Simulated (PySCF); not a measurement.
**Cl2 (chlorine) at 5 levels**

We compute a comparison of 5 runs (HF/3-21G, HF/def2-SVP, HF/pcseg-2, CAM-B3LYP/cc-pVTZ, CCSD/3-21G) of Cl2 (chlorine). The job is set up through a Python script.

The results are computed with PySCF 2.14.0.

**Experimental background.**

Molecular chlorine, $\mathrm{Cl_2}$: measured properties

Chlorine is a diatomic gas under ordinary conditions. The values below are compiled ones from reference works and describe the gaseous molecule.

Spectroscopy gives an equilibrium bond length of $0.1989\ \mathrm{nm}$ [7]. Another compilation has $1.99\ \text{Å}$ [2], and an old value from band spectra is $1.98\ \text{Å}$ [8]. The harmonic constant of the stretching vibration is listed as $559.7\ \mathrm{cm^{-1}}$ [2]. An older spectroscopic value of $564.9\ \mathrm{cm^{-1}}$ [7] is doubtful, since it lies above the usual harmonic constant of about $560\ \mathrm{cm^{-1}}$, and the observed fundamental is lower still.

The spectroscopic dissociation energy $D_0$ is $2.481\ \mathrm{eV}$ [7]. The bond dissociation energy at $298\ \mathrm{K}$, from thermochemical data, is $58.2\ \mathrm{kcal/mol}$ [5], or about $2.5\ \mathrm{eV}$; the same figure is also tabulated simply as the bond energy [6]. The value at $298\ \mathrm{K}$ is expected to exceed $D_0$ by about $0.04\ \mathrm{eV}$, because it includes the thermal enthalpy of the atoms and the molecule. A static calculation without spin-orbit coupling should give a well deeper than $D_0$ by roughly $0.1\ \mathrm{eV}$, about one third of it from zero-point energy and the rest from the spin-orbit lowering of the two free atoms.

The first ionization energy is given as $11.48 \pm 0.01\ \mathrm{eV}$ [1] and as $11.50\ \mathrm{eV}$ [2]. For the electron affinity there are two older values, $2.44\ \mathrm{eV}$ [13] and $2.5\ \mathrm{eV}$ [12]. Both are close to the accepted adiabatic affinity of about $2.4\ \mathrm{eV}$; the vertical affinity is much smaller, as the bond lengthens considerably in the anion.

The mean polarizability volume is $4.50\ \text{Å}^3$ from molar refraction [11]. Other compiled values are $4.6 \times 10^{-30}\ \mathrm{m^3}$ [10] and an older $46.1 \times 10^{-25}\ \mathrm{cm^3}$ [9], which agree with each other at about $4.6\ \text{Å}^3$.

The molar heat capacity of the gas at constant pressure is $34.13\ \mathrm{J\,K^{-1}\,mol^{-1}}$ at $288.15\ \mathrm{K}$ and $1\ \mathrm{atm}$ [4]. At constant volume it is $6.01\ \mathrm{cal\,K^{-1}\,mol^{-1}}$ at room temperature [3], slightly below the usual value of roughly $6.1$ in the same unit.

Sources

[1] a printed reference work, on ionization potentials of molecular species
[2] a printed reference work, on atomic polarizabilities and spectroscopic constants of diatomic molecules
[3] a printed reference work, on kinetic theory and specific heats of gases
[4] a printed reference work, on heat capacities of gases and energy equipartition
[5] a printed reference work, on bond dissociation energies of gaseous molecules
[6] a printed reference work, on lone pairs, electronegativity and diatomic bond energies
[7] a printed reference work, on molecular spectroscopy data for small molecules
[8] a printed reference work, on interatomic potentials and constants of diatomic molecules
[9] a printed reference work, on high-pressure gas chromatography with supercritical mobile phases
[10] a printed reference work, on induced dipole interactions and molecular polarizabilities
[11] a printed reference work, on dipole moments and polarizabilities of small molecules
[12] a printed reference work, on ionization and excitation processes in gas plasmas
[13] a printed reference work, on molecular dipole moments, polarizabilities and electron affinities

This is context; the session makes no direct comparison.

**1. The system as given**

The species is Cl2 (2 atoms), meant as a singlet with charge 0. As SMILES, `ClCl`. The coordinates come from a PBE0-D4/def2-TZVP relaxation.

Bond lengths: Cl1–Cl2 1.982 Å.

**2. Energy and forces at HF/3-21G (run 1)**

calc.py

```python
from pyscf import gto, scf

mol = gto.Mole()
mol.atom = 'Cl 0.845690 -0.281600 0.433600; Cl -0.845690 0.281600 -0.433600'
mol.verbose = 3
mol.basis = '3-21g'
mol.max_memory = 1860
mol.spin = 0
mol.build()

mf = scf.RHF(mol)
mf.conv_tol = 1e-10
mf.kernel()
if not mf.converged:
    mf = mf.newton().run(mf.mo_coeff, mf.mo_occ)

etot = mf.e_tot
print('E = %.10f Eh' % etot)
grad = mf.nuc_grad_method().kernel()
dip = mf.dip_moment()
pop, q = mf.mulliken_pop()
```

Command:

```console
$ OMP_NUM_THREADS=1 python calc.py
```

Standard output:

```text
converged SCF energy = -914.526282504213
E = -914.5262825042 Eh
--------------- RHF gradients ---------------
         x                y                z
0 Cl    -0.0857097631     0.0285398542    -0.0439448891
1 Cl     0.0857097631    -0.0285398542     0.0439448891
----------------------------------------------
Dipole moment(X, Y, Z, Debye):  0.00000, -0.00000,  0.00000
 ** Mulliken pop  **
pop of  0 Cl 1s           1.99873
pop of  0 Cl 2s           1.96275
pop of  0 Cl 3s           1.16623
pop of  0 Cl 4s           0.86943
pop of  0 Cl 2px          1.96188
pop of  0 Cl 2py          1.97215
pop of  0 Cl 2pz          1.97039
pop of  0 Cl 3px          0.79304
pop of  0 Cl 3py          1.11598
pop of  0 Cl 3pz          1.06077
pop of  0 Cl 4px          0.51923
pop of  0 Cl 4py          0.83138
pop of  0 Cl 4pz          0.77802
pop of  1 Cl 1s           1.99873
pop of  1 Cl 2s           1.96275
pop of  1 Cl 3s           1.16623
pop of  1 Cl 4s           0.86943
pop of  1 Cl 2px          1.96188
pop of  1 Cl 2py          1.97215
pop of  1 Cl 2pz          1.97039
pop of  1 Cl 3px          0.79304
pop of  1 Cl 3py          1.11598
pop of  1 Cl 3pz          1.06077
pop of  1 Cl 4px          0.51923
pop of  1 Cl 4py          0.83138
pop of  1 Cl 4pz          0.77802
 ** Mulliken atomic charges  **
charge of    0Cl =      0.00000
charge of    1Cl =     -0.00000
```

Wall time 0.62 s (1 thread of Arm Neoverse V2, shared host); peak memory 0.12 GiB.

**3. Energy and gradient at HF/def2-SVP (run 2)**

input.py

```python
import pyscf.grad
from pyscf import gto, scf

system = gto.Mole()
system.atom = '''
Cl       0.845690      -0.281600       0.433600
Cl      -0.845690       0.281600      -0.433600
'''
system.basis = 'def2-svp'
system.max_memory = 1860
system.verbose = 3
system.build()

mf = scf.RHF(system)
mf.conv_tol = 1e-10
mf.kernel()
if not mf.converged:
    mf = mf.newton().run(mf.mo_coeff, mf.mo_occ)

energy = mf.e_tot
print('E = %.10f Eh' % energy)
grad = mf.Gradients().kernel()
dip = mf.dip_moment()
pop, q = mf.mulliken_pop()
```

Command:

```console
$ OMP_NUM_THREADS=1 python input.py
```

Standard output:

```text
converged SCF energy = -918.658523288392
E = -918.6585232884 Eh
--------------- RHF gradients ---------------
         x                y                z
0 Cl    -0.0135971042     0.0045275982    -0.0069714722
1 Cl     0.0135971042    -0.0045275982     0.0069714722
----------------------------------------------
Dipole moment(X, Y, Z, Debye):  0.00000, -0.00000,  0.00000
 ** Mulliken pop  **
pop of  0 Cl 1s           1.99953
pop of  0 Cl 2s           1.99232
pop of  0 Cl 3s           1.24738
pop of  0 Cl 4s           0.71729
pop of  0 Cl 2px          1.97638
pop of  0 Cl 2py          1.98259
pop of  0 Cl 2pz          1.98153
pop of  0 Cl 3px          0.53816
pop of  0 Cl 3py          0.77380
pop of  0 Cl 3pz          0.73352
pop of  0 Cl 4px          0.76587
pop of  0 Cl 4py          1.15708
pop of  0 Cl 4pz          1.09020
pop of  0 Cl 3dxy         0.00949
pop of  0 Cl 3dyz         0.00295
pop of  0 Cl 3dz^2        0.00484
pop of  0 Cl 3dxz         0.01494
pop of  0 Cl 3dx2-y2      0.01212
pop of  1 Cl 1s           1.99953
pop of  1 Cl 2s           1.99232
pop of  1 Cl 3s           1.24738
pop of  1 Cl 4s           0.71729
pop of  1 Cl 2px          1.97638
pop of  1 Cl 2py          1.98259
pop of  1 Cl 2pz          1.98153
pop of  1 Cl 3px          0.53816
pop of  1 Cl 3py          0.77380
pop of  1 Cl 3pz          0.73352
pop of  1 Cl 4px          0.76587
pop of  1 Cl 4py          1.15708
pop of  1 Cl 4pz          1.09020
pop of  1 Cl 3dxy         0.00949
pop of  1 Cl 3dyz         0.00295
pop of  1 Cl 3dz^2        0.00484
pop of  1 Cl 3dxz         0.01494
pop of  1 Cl 3dx2-y2      0.01212
 ** Mulliken atomic charges  **
charge of    0Cl =      0.00000
charge of    1Cl =     -0.00000
```

Wall time 0.74 s (1 thread of Arm Neoverse V2, shared host); peak memory 0.12 GiB.

Runs 3 to 4 aren't shown in full; the table further down has their settings and results.

**4. A single-point energy at CCSD/3-21G (run 5)**

input.py

```python
from pyscf import gto, scf, cc

mol = gto.Mole()
mol.atom = '''
Cl     1.598122    -0.532147     0.819385
Cl    -1.598122     0.532147    -0.819385
'''
mol.verbose = 4
mol.max_memory = 1860
mol.unit = 'bohr'
mol.basis = '3-21g'
mol.spin = 0
mol.build()

mf = scf.RHF(mol)
mf.conv_tol = 1e-10
mf.kernel()
if not mf.converged:
    mf = mf.newton().run(mf.mo_coeff, mf.mo_occ)

mycc = cc.CCSD(mf, frozen=10)
mycc.kernel()
etot = mycc.e_tot
print('E = %.10f Eh' % etot)
mf.analyze()
```

Command:

```console
$ OMP_NUM_THREADS=1 python input.py
```

Standard output:

```text
PySCF version 2.14.0

[INPUT] num. atoms = 2
[INPUT] num. electrons = 34
[INPUT] charge = 0
[INPUT] spin (= nelec alpha-beta = 2S) = 0
[INPUT] symmetry False subgroup None
[INPUT] Mole.unit = bohr
[INPUT] Symbol           X                Y                Z      unit          X                Y                Z       unit  Magmom
[INPUT]  1 Cl     0.845689742670  -0.281600065259   0.433599868970 AA    1.598122000000  -0.532147000000   0.819385000000 Bohr   0.0
[INPUT]  2 Cl    -0.845689742670   0.281600065259  -0.433599868970 AA   -1.598122000000   0.532147000000  -0.819385000000 Bohr   0.0

nuclear repulsion = 77.1441527183002
number of shells = 14
number of NR pGTOs = 54
number of NR cGTOs = 26
basis = 3-21g
ecp = {}

[... 57 lines left out ...]
CCSD converged
[... 5 lines left out ...]
One-electron Energy =                -1418.182807577813719
[... 2 lines left out ...]
DFT Exchange-Correlation Energy =      -55.053709637223847
[... 4 lines left out ...]
MO #3   energy= -10.5672166381879  occ= 2
[... 2 lines left out ...]
MO #6   energy= -8.03031321434314  occ= 2
[... 2 lines left out ...]
MO #9   energy= -8.02403315338003  occ= 2
[... 2 lines left out ...]
MO #12  energy= -1.0263195323282   occ= 2
[... 2 lines left out ...]
MO #15  energy= -0.584410119616098 occ= 2
[... 2 lines left out ...]
MO #18  energy= 0.0191887665313367 occ= 0
MO #19  energy= 0.62902318693168   occ= 0
MO #20  energy= 0.716333244846476  occ= 0
MO #21  energy= 0.73638777382206   occ= 0
MO #22  energy= 0.736387773822077  occ= 0
MO #23  energy= 0.805056383183695  occ= 0
MO #24  energy= 0.805056383183708  occ= 0
MO #25  energy= 0.841225510484902  occ= 0
MO #26  energy= 0.862217578167479  occ= 0
 ** Mulliken pop on meta-lowdin orthogonal AOs  **
 ** Mulliken pop  **
pop of  0 Cl 1s           2.00000
pop of  0 Cl 2s           1.99986
pop of  0 Cl 3s           1.93971
pop of  0 Cl 4s           0.00182
pop of  0 Cl 2px          1.99990
pop of  0 Cl 2py          1.99996
pop of  0 Cl 2pz          1.99995
pop of  0 Cl 3px          1.31274
pop of  0 Cl 3py          1.92344
pop of  0 Cl 3pz          1.81903
pop of  0 Cl 4px          0.00209
pop of  0 Cl 4py          0.00062
pop of  0 Cl 4pz          0.00087
pop of  1 Cl 1s           2.00000
pop of  1 Cl 2s           1.99986
pop of  1 Cl 3s           1.93971
pop of  1 Cl 4s           0.00182
pop of  1 Cl 2px          1.99990
pop of  1 Cl 2py          1.99996
pop of  1 Cl 2pz          1.99995
pop of  1 Cl 3px          1.31274
pop of  1 Cl 3py          1.92344
pop of  1 Cl 3pz          1.81903
pop of  1 Cl 4px          0.00209
pop of  1 Cl 4py          0.00062
pop of  1 Cl 4pz          0.00087
 ** Mulliken atomic charges  **
charge of    0Cl =      0.00000
charge of    1Cl =     -0.00000
Dipole moment(X, Y, Z, Debye): -0.00000, -0.00000,  0.00000
```

Run time: 0.68 s. Hardware: 1 thread of Arm Neoverse V2, shared host; peak memory 0.12 GiB.

**5. The series**

```
run              level  integration grid      task  energy (Eh)  dipole moment (D) of the reference  HOMO energy (eV)  LUMO energy (eV)  wall time
  1           HF/3-21G                 –  gradient  -914.526283                                0.00            -12.50              0.52     0.62 s
  2        HF/def2-SVP                 –  gradient  -918.658523                                0.00            -11.98              1.56     0.74 s
  3         HF/pcseg-2                 –  gradient  -918.984438                                0.00            -12.08              1.14      3.3 s
  4  CAM-B3LYP/cc-pVTZ                 5  gradient  -920.431732                                0.00            -10.06             -1.79      9.9 s
  5         CCSD/3-21G                 –    energy  -914.634584                                0.00            -12.50              0.52     0.68 s
```

**6. Summary of results**

```
                                           quantity          value
                                run 5: total energy  -914.63458 Eh
        run 5: dipole moment (Hartree–Fock density)         0.00 D
         run 5: HOMO energy (Hartree–Fock orbitals)      -12.50 eV
         run 5: LUMO energy (Hartree–Fock orbitals)        0.52 eV
       run 5: HOMO–LUMO gap (Hartree–Fock orbitals)       13.02 eV
run 5: correlation energy (10 core orbitals frozen)     -108.3 mEh
                               run 5: T1 diagnostic          0.006
```

**Reading.** Over runs 1, 2, 3, 4 the HOMO–LUMO gap runs from 8.27 eV (CAM-B3LYP/cc-pVTZ) to 13.54 eV (HF/def2-SVP). The two ends differ in method and basis. All runs together took 15 s, the longest 9.9 s.
